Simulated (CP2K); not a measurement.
**F2 (fluorine): revPBE-D3(BJ)/TZV2P-MOLOPT-PBE-GTH (core potential)**

What is the vertical ionisation energy of F2 (fluorine) at revPBE-D3(BJ)/TZV2P-MOLOPT-PBE-GTH (core potential)? 

The calculation is run with CP2K 2026.2.

1 further run of the same task is left out (set aside as unsound or not needed).

**What is known from experiment.**

The values below, for gaseous F₂ in its electronic ground state, are compiled in reference works and serve as a guide rather than as fine tests. The bond dissociation energy is given as 37.8 kcal/mol at 298 K [1], 156 kJ/mol [3] and 1.66 eV [2]. The last exceeds the usual zero-kelvin value of 1.60 eV by about the zero-point energy. A static calculation without spin–orbit coupling gives a well deeper than the zero-kelvin dissociation energy by about 0.09 eV: some 0.06 eV is zero-point energy, and 0.03 eV comes from the spin–orbit lowering of the two separated atoms. The dissociation enthalpy at 298 K lies about 0.04 eV above the zero-kelvin value.

The equilibrium bond length is 1.4119 Å from Raman spectroscopy [4], also listed as 1.41 Å [2]. An old value of 1.435 Å [5] is too long. The rotational constant, 0.89 cm⁻¹ [9], agrees with the shorter distance; the longer one would give about 0.86 cm⁻¹.

For the stretching vibration, the harmonic constant is 916.6 cm⁻¹ [2], and this is the number to set beside a harmonic calculation. An older value of 892 cm⁻¹ [8] lies near the observed fundamental, which anharmonicity places some 20 cm⁻¹ below the harmonic constant.

The first ionisation energy is 15.686 eV [2] or, rounded, 15.7 eV [6]; an old value of 15.83 eV [7] is high against the usual 15.7 eV. The electron affinity is 2.96 eV [10], an older value slightly below the usual 3.0–3.1 eV. It is to be compared with a calculation in which the anion is relaxed to its own, much longer bond length. The polarizability volume is 1.3 Å³ [11], a rounded older value.

Sources

[1] a printed reference work, on bond dissociation energies of gaseous molecules
[2] a printed reference work, on atomic polarizabilities and spectroscopic constants of diatomic molecules
[3] a printed reference work, on preparation and properties of halogen fluorides
[4] a printed reference work, on bond lengths and angles of gas-phase inorganic molecules
[5] a printed reference work, on semiempirical orbital calculations compared with observed diatomic molecules
[6] a printed reference work, on Hartree-Fock wave functions of diatomic molecules
[7] a printed reference work, on ionisation energies of atoms and small molecules
[8] a printed reference work, on real-space finite-difference calculations of diatomic molecules
[9] a printed reference work, on rotational energy levels and spectroscopy of linear molecules
[10] a printed reference work, on molecular dipole moments, polarizabilities and electron affinities
[11] a printed reference work, on intermolecular forces, dipole moments and molecular polarizabilities

This is context; the session makes no direct comparison.

## (1) The molecule

The species is F2 (2 atoms), meant as a singlet with charge 0. SMILES: `FF`. The coordinates come from a PBE0-D4/def2-TZVP relaxation.

Bond lengths: F1–F2 1.376 Å.

## (2) A single-point energy at revPBE-D3(BJ)/TZV2P-MOLOPT-PBE-GTH (core potential)

The input, molecule.inp:

```
&global
   project_name molecule
   run_type ENERGY
   print_level MEDIUM
&end global

&force_eval
   method QUICKSTEP
   &dft
      basis_set_file_name BASIS_MOLOPT_UZH
      potential_file_name POTENTIAL_UZH
      charge 0
      multiplicity 1
      &qs
         method GPW
         eps_default 1.0E-10
      &end qs
      # real-space grids
      &mgrid
         cutoff 400
         rel_cutoff 50
         ngrids 4
      &end mgrid
      &poisson
         periodic NONE
         poisson_solver MULTIPOLE
      &end poisson
      # self-consistent field
      &scf
         scf_guess ATOMIC
         eps_scf 1.0E-06
         max_scf 40
         &ot ON
            minimizer DIIS
            preconditioner FULL_SINGLE_INVERSE
         &end ot
         &outer_scf
            eps_scf 1.0E-06
            max_scf 5
         &end outer_scf
      &end scf
      &xc
         &xc_functional
            &pbe
               parametrization REVPBE
            &end pbe
         &end xc_functional
         &vdw_potential
            potential_type PAIR_POTENTIAL
            &pair_potential
               type DFTD3(BJ)
               parameter_file_name dftd3.dat
               reference_functional revPBE
               r_cutoff 15
            &end pair_potential
         &end vdw_potential
      &end xc
      # extra output
      &print
         &moments
            periodic F
            reference COM
            max_moment 1
         &end moments
         &mo_cubes
            nlumo 1
            nhomo -1
            write_cube F
         &end mo_cubes
         &hirshfeld OFF
         &end hirshfeld
      &end print
   &end dft
   &subsys
      # vacuum box
      &cell
         abc [angstrom] 8.2 7.4 7.6
         periodic NONE
      &end cell
      &coord
         F     -0.583900     0.212400    -0.295000
         F      0.583900    -0.212400     0.295000
      &end coord
      &topology
         &center_coordinates
         &end center_coordinates
      &end topology
      &kind F
         basis_set TZV2P-MOLOPT-PBE-GTH-q7
         potential GTH-PBE-q7
      &end kind
   &end subsys
&end force_eval
```

On the command line:

```
OMP_NUM_THREADS=1 cp2k.psmp molecule.inp > molecule.out
```

Log:

```text
CP2K| version string:                                       CP2K version 2026.2
[...]
 GLOBAL| Method name                                                        CP2K
[...]
 GLOBAL| Run type                                                         ENERGY
[...]
 DFT| Spin restricted Kohn-Sham (RKS) calculation                            RKS
 DFT| Multiplicity                                                             1
[...]
 DFT| Charge                                                                   0
[...]
 FUNCTIONAL| PBE:
[...]
 QS| Method:                                                                 GPW
[...]
 QS| Density cutoff [a.u.]:                                                200.0
[...]
 QS| Relative density cutoff [a.u.]:                                        25.0
[...]
                             - Atoms:                                          2
[...]
                             - Spherical basis functions:                     58
[...]
 Number of electrons:                                                         14
[...]
     1 OT DIIS     0.80E-01    0.4     0.12712801       -47.9823372098 -4.80E+01
[...]
    21 OT DIIS     0.80E-01    0.4     0.00000082       -48.3699725804 -6.63E-11
  *** SCF run converged in    21 steps ***
[...]
  Overlap energy of the core charge distribution:               0.00000000000000
  Self energy of the core charge distribution:               -128.70655838342708
  Core Hamiltonian energy:                                     35.90000678922785
  Hartree energy:                                              53.66749480689795
  Exchange-correlation energy:                                 -9.23043018441353
  Dispersion energy:                                           -0.00048560871692
  Total energy:                                               -48.36997258043173
[...]
                     Mulliken Population Analysis
 #  Atom  Element  Kind  Atomic population                           Net charge
       1     F        1          7.000000                              0.000000
       2     F        1          7.000000                             -0.000000
 # Total charge                             14.000000                 -0.000000
[...]
  Dipole moment [Debye]
    X=  0.1461221E-05 Y= -0.6581515E-06 Z=  0.1503112E-05  Total=      0.0000022
[...]
 HOMO - LUMO gap [eV] :    4.238185
 ENERGY| Total FORCE_EVAL ( QS ) energy [hartree]            -48.369972580431728
[...]
```

Run time: 9 s. Hardware: 1 thread of Arm Neoverse V2, shared host; peak memory 0.45 GiB.

## (3) The doublet cation, same level

The input, molecule.xyz:

```xyz
2

F     -0.583900     0.212400    -0.295000
F      0.583900    -0.212400     0.295000
```

The input, calc.inp:

```
&GLOBAL
 PROJECT calc
 RUN_TYPE ENERGY
 PRINT_LEVEL MEDIUM
&END

&FORCE_EVAL
 METHOD QUICKSTEP
 &DFT
  BASIS_SET_FILE_NAME BASIS_MOLOPT_UZH
  POTENTIAL_FILE_NAME POTENTIAL_UZH
  CHARGE 1
  MULTIPLICITY 2
  UKS T
  &QS
   METHOD GPW
   EPS_DEFAULT 1.0E-10
  &END
  &MGRID
   CUTOFF 400
   REL_CUTOFF 50
   NGRIDS 4
  &END
  &POISSON
   PERIODIC NONE
   POISSON_SOLVER MULTIPOLE
  &END
  &SCF
   SCF_GUESS ATOMIC
   EPS_SCF 1.0E-06
   MAX_SCF 30
   &OT
    MINIMIZER DIIS
    PRECONDITIONER FULL_SINGLE_INVERSE
   &END
   &OUTER_SCF
    EPS_SCF 1.0E-06
    MAX_SCF 10
   &END
  &END
  &XC
   &XC_FUNCTIONAL
    &PBE
     PARAMETRIZATION REVPBE
    &END
   &END
   &VDW_POTENTIAL
    POTENTIAL_TYPE PAIR_POTENTIAL
    &PAIR_POTENTIAL
     TYPE DFTD3(BJ)
     PARAMETER_FILE_NAME dftd3.dat
     REFERENCE_FUNCTIONAL revPBE
     R_CUTOFF 15
    &END
   &END
  &END
  &PRINT
   &MOMENTS
    PERIODIC F
    REFERENCE COM
    MAX_MOMENT 1
   &END
   &MO_CUBES
    NLUMO 3
    NHOMO -1
    WRITE_CUBE F
   &END
   &HIRSHFELD OFF
   &END
  &END
 &END
 &SUBSYS
  &CELL
   ABC 8.2 7.4 7.6
   PERIODIC NONE
  &END
  &TOPOLOGY
   COORD_FILE_NAME molecule.xyz
   COORD_FILE_FORMAT XYZ
   &CENTER_COORDINATES
   &END
  &END
  &KIND F
   BASIS_SET TZV2P-MOLOPT-PBE-GTH-q7
   POTENTIAL GTH-PBE-q7
  &END
 &END
&END
```

On the command line:

```
OMP_NUM_THREADS=1 cp2k.psmp -i calc.inp -o calc.out
```

Log:

```text
CP2K| version string:                                       CP2K version 2026.2
[...]
 GLOBAL| Method name                                                        CP2K
[...]
 GLOBAL| Run type                                                         ENERGY
[...]
 DFT| Spin unrestricted (spin-polarized) Kohn-Sham calculation               UKS
 DFT| Multiplicity                                                             2
[...]
 DFT| Charge                                                                   1
[...]
 FUNCTIONAL| PBE:
[...]
 QS| Method:                                                                 GPW
[...]
 QS| Density cutoff [a.u.]:                                                200.0
[...]
 QS| Relative density cutoff [a.u.]:                                        25.0
[...]
                             - Atoms:                                          2
[...]
                             - Spherical basis functions:                     58
[...]
 Number of electrons:                                                          7
[...]
     1 OT DIIS     0.80E-01    0.6     0.09017055       -47.1271758944 -4.71E+01
[...]
    21 OT DIIS     0.80E-01    0.7     0.00000081       -47.8145049056 -3.79E-09
  *** SCF run converged in    21 steps ***
[...]
  Overlap energy of the core charge distribution:               0.00000000000000
  Self energy of the core charge distribution:               -128.70655838342708
  Core Hamiltonian energy:                                     34.89048748116666
  Hartree energy:                                              54.72879074714093
  Exchange-correlation energy:                                 -8.72673914179314
  Dispersion energy:                                           -0.00048560871692
  Total energy:                                               -47.81450490562955
[...]
                     Mulliken Population Analysis
 #  Atom  Element  Kind  Atomic population (alpha,beta) Net charge  Spin moment
       1     F        1         3.500000     3.000001     0.499999     0.499999
       2     F        1         3.500000     2.999999     0.500001     0.500001
 # Total charge and spin        7.000000     6.000000     1.000000     1.000000
[...]
  Dipole moment [Debye]
    X=  0.2511607E-05 Y= -0.8569360E-06 Z=  0.1539279E-05  Total=      0.0000031
[...]
 HOMO - LUMO gap [eV] :    0.595806
 ENERGY| Total FORCE_EVAL ( QS ) energy [hartree]            -47.814504905629555
[...]
```

It took 55 s on 1 thread of Arm Neoverse V2, shared host; peak memory 0.55 GiB.

## (4) Outcome

At revPBE-D3(BJ)/TZV2P-MOLOPT-PBE-GTH (core potential):

```
                                          quantity         value
                          singlet F2: total energy  -48.36997 Eh
                         singlet F2: dipole moment        0.00 D
                           singlet F2: HOMO energy      -9.21 eV
                           singlet F2: LUMO energy      -4.97 eV
                         singlet F2: HOMO–LUMO gap       4.24 eV
                     singlet F2: dispersion energy  -1.27 kJ/mol
                      doublet cation: total energy  -47.81450 Eh
doublet cation: HOMO energy (highest over α and β)     -21.70 eV
 doublet cation: LUMO energy (lowest over α and β)     -21.10 eV
                 doublet cation: dispersion energy  -1.27 kJ/mol
                              doublet cation: ⟨S²⟩         0.752
vertical ionisation energy (to the doublet cation)     15.115 eV
```

Removing an electron at fixed nuclei costs 15.12 eV (1458 kJ/mol). −ε(HOMO) before ionisation, 9.21 eV, is 5.91 eV below this ionisation energy.
